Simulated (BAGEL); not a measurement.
# AsH3 (arsine): CASPT2(8,7)/6-31G(d) (density fitting with qzvpp-jkfit, spherical functions)

Aim: the vertical ionisation energy of AsH3 (arsine) at CASPT2(8,7)/6-31G* (density fitting with qzvpp-jkfit, spherical functions), from 2 runs. 

Program for the calculation: BAGEL 1.2.2.

12 further runs of the same task are left out: 1 that didn't finish, 11 set aside as unsound or not needed.

**What is known from experiment.**

The values below, all compiled in reference works, refer to gaseous AsH₃ unless AsD₃ is named. The equilibrium As–H distance from microwave and infrared spectroscopy is 1.511 Å, with an equilibrium H–As–H angle of 92.1° [7]; this geometry is the direct counterpart of an optimised structure. Other compiled distances are 152 pm [6] and 1.5192 ± 0.002 Å, the latter being the lower end of a reported range [5]. Other values for the angle are 91.8° [8] and 91.6° [9]. A rotational constant of 3.723 cm⁻¹ is also listed [15], but it is an old value and lies below the usual B₀, near 3.75 cm⁻¹. The dipole moment is given as 0.22 D [13], which agrees with the usual value, and as 0.20 D [14], which is slightly low. The ⁷⁵As quadrupole coupling constant e²Qq is −160.1 ± 0.4 MHz in AsH₃ and −165.9 ± 0.4 MHz in AsD₃ [13]. Both are old values, and later work on AsH₃ gives a magnitude larger by roughly 2 to 3 MHz, well outside the quoted uncertainty.

The fundamentals of AsH₃ are listed as ν₁ = 2116, ν₂ = 905, ν₃ = 2123 and ν₄ = 1003 cm⁻¹ [13]. A second set, from infrared and Raman spectra of the gas, has ν₁ = 2122, ν₂ = 906 and ν₄ = 1005 cm⁻¹ [12]. For ν₁ the lower value is the closer to modern work, while both values of ν₄ are a few cm⁻¹ too high. For AsD₃ the fundamentals are ν₁ = 1523, ν₂ = 660, ν₃ = 1529 and ν₄ = 714 cm⁻¹ [13]. Anharmonicity matters most for the stretches: harmonic frequencies should lie above the observed ones by roughly 90 cm⁻¹ in AsH₃ and by about half as much in AsD₃. Ultraviolet photoelectron spectroscopy gives two sets of energies for ionisation from the 2a₁ orbital, which leaves the ion in its ²A₁ state. The adiabatic values are 9.89 ± 0.01 and 10.06 ± 0.03 eV, and the vertical ones 10.51 ± 0.01 and 10.58 ± 0.02 eV [11]. The adiabatic pair thus differs by 0.17 eV, far more than the stated uncertainties. For the ²E ion state the adiabatic and vertical energies are 11.9 ± 0.1 and 12.9 ± 0.1 eV [11]. The ultraviolet absorption of the neutral molecule has a maximum at 183 nm [10]. The enthalpy of formation from the elements at 298 K is 15.88 kcal/mol [1], also given as 15.9 kcal/mol [2]; at 0 K it is 17.70 kcal/mol [3]. The standard molar entropy at 298.15 K is 222.78 J/(mol K) [4]. The dissociation energy of the H₂As–H bond is listed as 319.2 kJ/mol [10], which is best read as a bond enthalpy near room temperature. A static well depth would be higher by roughly 20 kJ/mol, mainly because zero-point energy is lost when the bond breaks.

Sources

[1] a printed reference work, on standard thermochemical properties of inorganic compounds
[2] a printed reference work, on standard thermodynamic properties of elements and inorganic compounds
[3] a printed reference work, on standard thermochemical data for arsenic and barium compounds
[4] a printed reference work, on thermodynamic functions of common elements and compounds
[5] a printed reference work, on bonding and structure of organoarsenic and organoantimony compounds
[6] a printed reference work, on bonding and hybridisation in main-group hydrides
[7] a printed reference work, on gas-phase structures of small inorganic molecules
[8] a printed reference work, on bond lengths and angles of gas-phase molecules
[9] a printed reference work, on XH stretching frequencies of simple hydrides
[10] a printed reference work, on structure and properties of AH3 type molecules
[11] a printed reference work, on ultraviolet photoelectron ionization energies of small molecules
[12] a printed reference work, on spectroscopy and analysis of organoarsenic and related compounds
[13] a printed reference work, on properties of arsenic, antimony and bismuth trihydrides
[14] a printed reference work, on dipole moments and liquid properties of inorganic substances
[15] a printed reference work, on rotational constants and geometries of four-atomic molecules

This is context; the session makes no direct comparison.

### Step 1. The molecule

The species is AsH3 (4 atoms), meant as a singlet with charge 0. SMILES: `[AsH3]`. Geometry: relaxed at PBE0-D4/def2-TZVP.

Bond lengths: As1–H2 1.522 Å, As1–H3 1.522 Å, As1–H4 1.522 Å. Angles: H2–As1–H3 92.0°, H2–As1–H4 92.0°, H3–As1–H4 92.0°.

### Step 2. A single-point energy at CASPT2(8,7)/6-31G(d) (density fitting with qzvpp-jkfit, spherical functions)

input.json reads:

```json
{ "bagel": [

{
  "title": "molecule",
  "basis": "6-31gs.json",
  "df_basis": "qzvpp-jkfit",
  "angstrom": true,
  "geometry": [
    { "atom": "As", "xyz": [   -0.215800,    0.487600,   -0.346000 ] },
    { "atom": "H", "xyz": [    0.349900,    0.630300,    1.059400 ] },
    { "atom": "H", "xyz": [   -1.068000,   -0.705500,    0.061100 ] },
    { "atom": "H", "xyz": [    0.933900,   -0.412500,   -0.774500 ] }
  ]
},
{ "title": "hf" },
{ "title": "casscf", "nstate": 1, "nact": 7, "nclosed": 14, "maxiter": 200, "natocc": true },
{ "title": "print", "file": "orbitals.molden", "orbitals": true },
{ "title": "smith", "method": "caspt2", "ms": true, "xms": true, "sssr": true, "shift": 0.0, "ncore": 9 }

]}
```

The basis set 6-31G* is read from a file made from the Basis Set Exchange's data (not shown).

The run is started by

```console
$ BAGEL_NUM_THREADS=1 BAGEL input.json > input.out
```

Log:

```text
* using 1 threads per process

  ===============================================================
  ===============================================================

  *** Geometry ***

  { "atom" : "As", "xyz" : [     -0.407803,      0.921430,     -0.653845 ] },
  { "atom" : "H", "xyz" : [      0.661215,      1.191094,      2.001976 ] },
  { "atom" : "H", "xyz" : [     -2.018228,     -1.333202,      0.115462 ] },
  { "atom" : "H", "xyz" : [      1.764815,     -0.779512,     -1.463593 ] },

  Number of auxiliary basis functions:      320

  Since a DF basis is specified, we compute 2- and 3-index integrals:
    o Being stored without compression. Storage requirement is 0.004 GB

  Number of basis functions:       38
  Number of electrons      :       36

    * METHOD: MOLECULE                             0.07

  *** RHF ***

  === Nuclear Repulsion ===
    35.1531779366

[... 8 lines left out ...]
    * SCF iteration converged.
[... 1 line left out ...]
    * Permanent dipole moment:
[... 22 lines left out ...]
    * Second-order optimization converged. *
[... 11 lines left out ...]
     * ci vector, state   0, <S^2> = 0.0000
[... 4 lines left out ...]
    * METHOD: CASSCF                               0.95

    * METHOD: PRINT                                0.00

  === SMITH program ===

    * freezing 9 orbitals

    * Approximate memory requirement for SMITH calulation per MPI process:
      o Storage requirement for T-amplitude, lambda, and residual is 0.00 GB
      o Storage requirement for MO integrals is 0.00 GB
    * Calculating and saving rdm4f

    * Zeroth order energy : state  0       -4.2708968274

    * CASPT2 iteration is performed using redundant basis

      ---- iteration ----

        0    -0.21729756     0.00919858      0.03
        1    -0.21835375     0.00108585      0.03
        2    -0.21838514     0.00010437      0.03
        3    -0.21838531     0.00001228      0.03
        4    -0.21838531     0.00000214      0.03
        5    -0.21838531     0.00000024      0.03

      -------------------

    * CASPT2 energy : state  0    -2235.8975402326
        reference weight              0.9555913316

    * METHOD: SMITH                                0.43

  ===============================================================
```

Wall time 1.8 s (1 thread of Arm Neoverse V2, shared host).

### Step 3. The doublet cation, same level

calc.json reads:

```json
{ "bagel": [

{
  "title": "molecule",
  "basis": "6-31gs.json",
  "df_basis": "qzvpp-jkfit",
  "angstrom": true,
  "geometry": [
    { "atom": "As", "xyz": [      -0.215800,       0.487600,      -0.346000 ] },
    { "atom": "H", "xyz": [       0.349900,       0.630300,       1.059400 ] },
    { "atom": "H", "xyz": [      -1.068000,      -0.705500,       0.061100 ] },
    { "atom": "H", "xyz": [       0.933900,      -0.412500,      -0.774500 ] }
  ]
},

{
  "title": "hf",
  "charge": 2
},

{
  "title": "casscf",
  "nstate": 1,
  "nact": 7,
  "nclosed": 14,
  "charge": 1,
  "nspin": 1,
  "maxiter": 200,
  "natocc": true
},

{
  "title": "print",
  "file": "orbitals.molden",
  "orbitals": true
},

{
  "title": "smith",
  "method": "caspt2",
  "ms": true,
  "xms": true,
  "sssr": true,
  "shift": 0.0,
  "ncore": 9
}

]}
```

The basis set 6-31G* is read from a file made from the Basis Set Exchange's data (not shown).

The run is started by

```console
$ BAGEL_NUM_THREADS=1 BAGEL calc.json > calc.out
```

Log:

```text
* using 1 threads per process

  ===============================================================
  ===============================================================

  *** Geometry ***

  { "atom" : "As", "xyz" : [     -0.407803,      0.921430,     -0.653845 ] },
  { "atom" : "H", "xyz" : [      0.661215,      1.191094,      2.001976 ] },
  { "atom" : "H", "xyz" : [     -2.018228,     -1.333202,      0.115462 ] },
  { "atom" : "H", "xyz" : [      1.764815,     -0.779512,     -1.463593 ] },

  Number of auxiliary basis functions:      320

  Since a DF basis is specified, we compute 2- and 3-index integrals:
    o Being stored without compression. Storage requirement is 0.004 GB

  Number of basis functions:       38
  Number of electrons      :       36

    * METHOD: MOLECULE                             0.07

  *** RHF ***

  === Nuclear Repulsion ===
    35.1531779366

[... 8 lines left out ...]
    * SCF iteration converged.
[... 1 line left out ...]
    * Permanent dipole moment:
[... 22 lines left out ...]
    * Second-order optimization converged. *
[... 11 lines left out ...]
     * ci vector, state   0, <S^2> = 0.7500
[... 4 lines left out ...]
    * METHOD: CASSCF                               0.78

    * METHOD: PRINT                                0.00

  === SMITH program ===

    * freezing 9 orbitals

    * Approximate memory requirement for SMITH calulation per MPI process:
      o Storage requirement for T-amplitude, lambda, and residual is 0.00 GB
      o Storage requirement for MO integrals is 0.00 GB
    * Calculating and saving rdm4f

    * Zeroth order energy : state  0       -5.7123423777

    * CASPT2 iteration is performed using redundant basis

      ---- iteration ----

        0    -0.19851511     0.00689478      0.03
        1    -0.19925146     0.00081099      0.03
        2    -0.19927277     0.00009561      0.03
        3    -0.19927292     0.00001017      0.03
        4    -0.19927292     0.00000174      0.03
        5    -0.19927292     0.00000019      0.03

      -------------------

    * CASPT2 energy : state  0    -2235.5327220935
        reference weight              0.9629871807

    * METHOD: SMITH                                0.43

  ===============================================================
```

Wall time 1.6 s (1 thread of Arm Neoverse V2, shared host).

### Step 4. Summary of results

Level: CASPT2(8,7)/6-31G* (density fitting with qzvpp-jkfit, spherical functions), 9 core orbitals frozen.

| quantity | value |
| --- | --- |
| singlet AsH3: total energy | -2235.89754 Eh |
| doublet cation: total energy | -2235.53272 Eh |
| vertical ionisation energy (to the doublet cation) | 9.927 eV |

In words: Removing an electron at fixed nuclei costs 9.93 eV (958 kJ/mol).
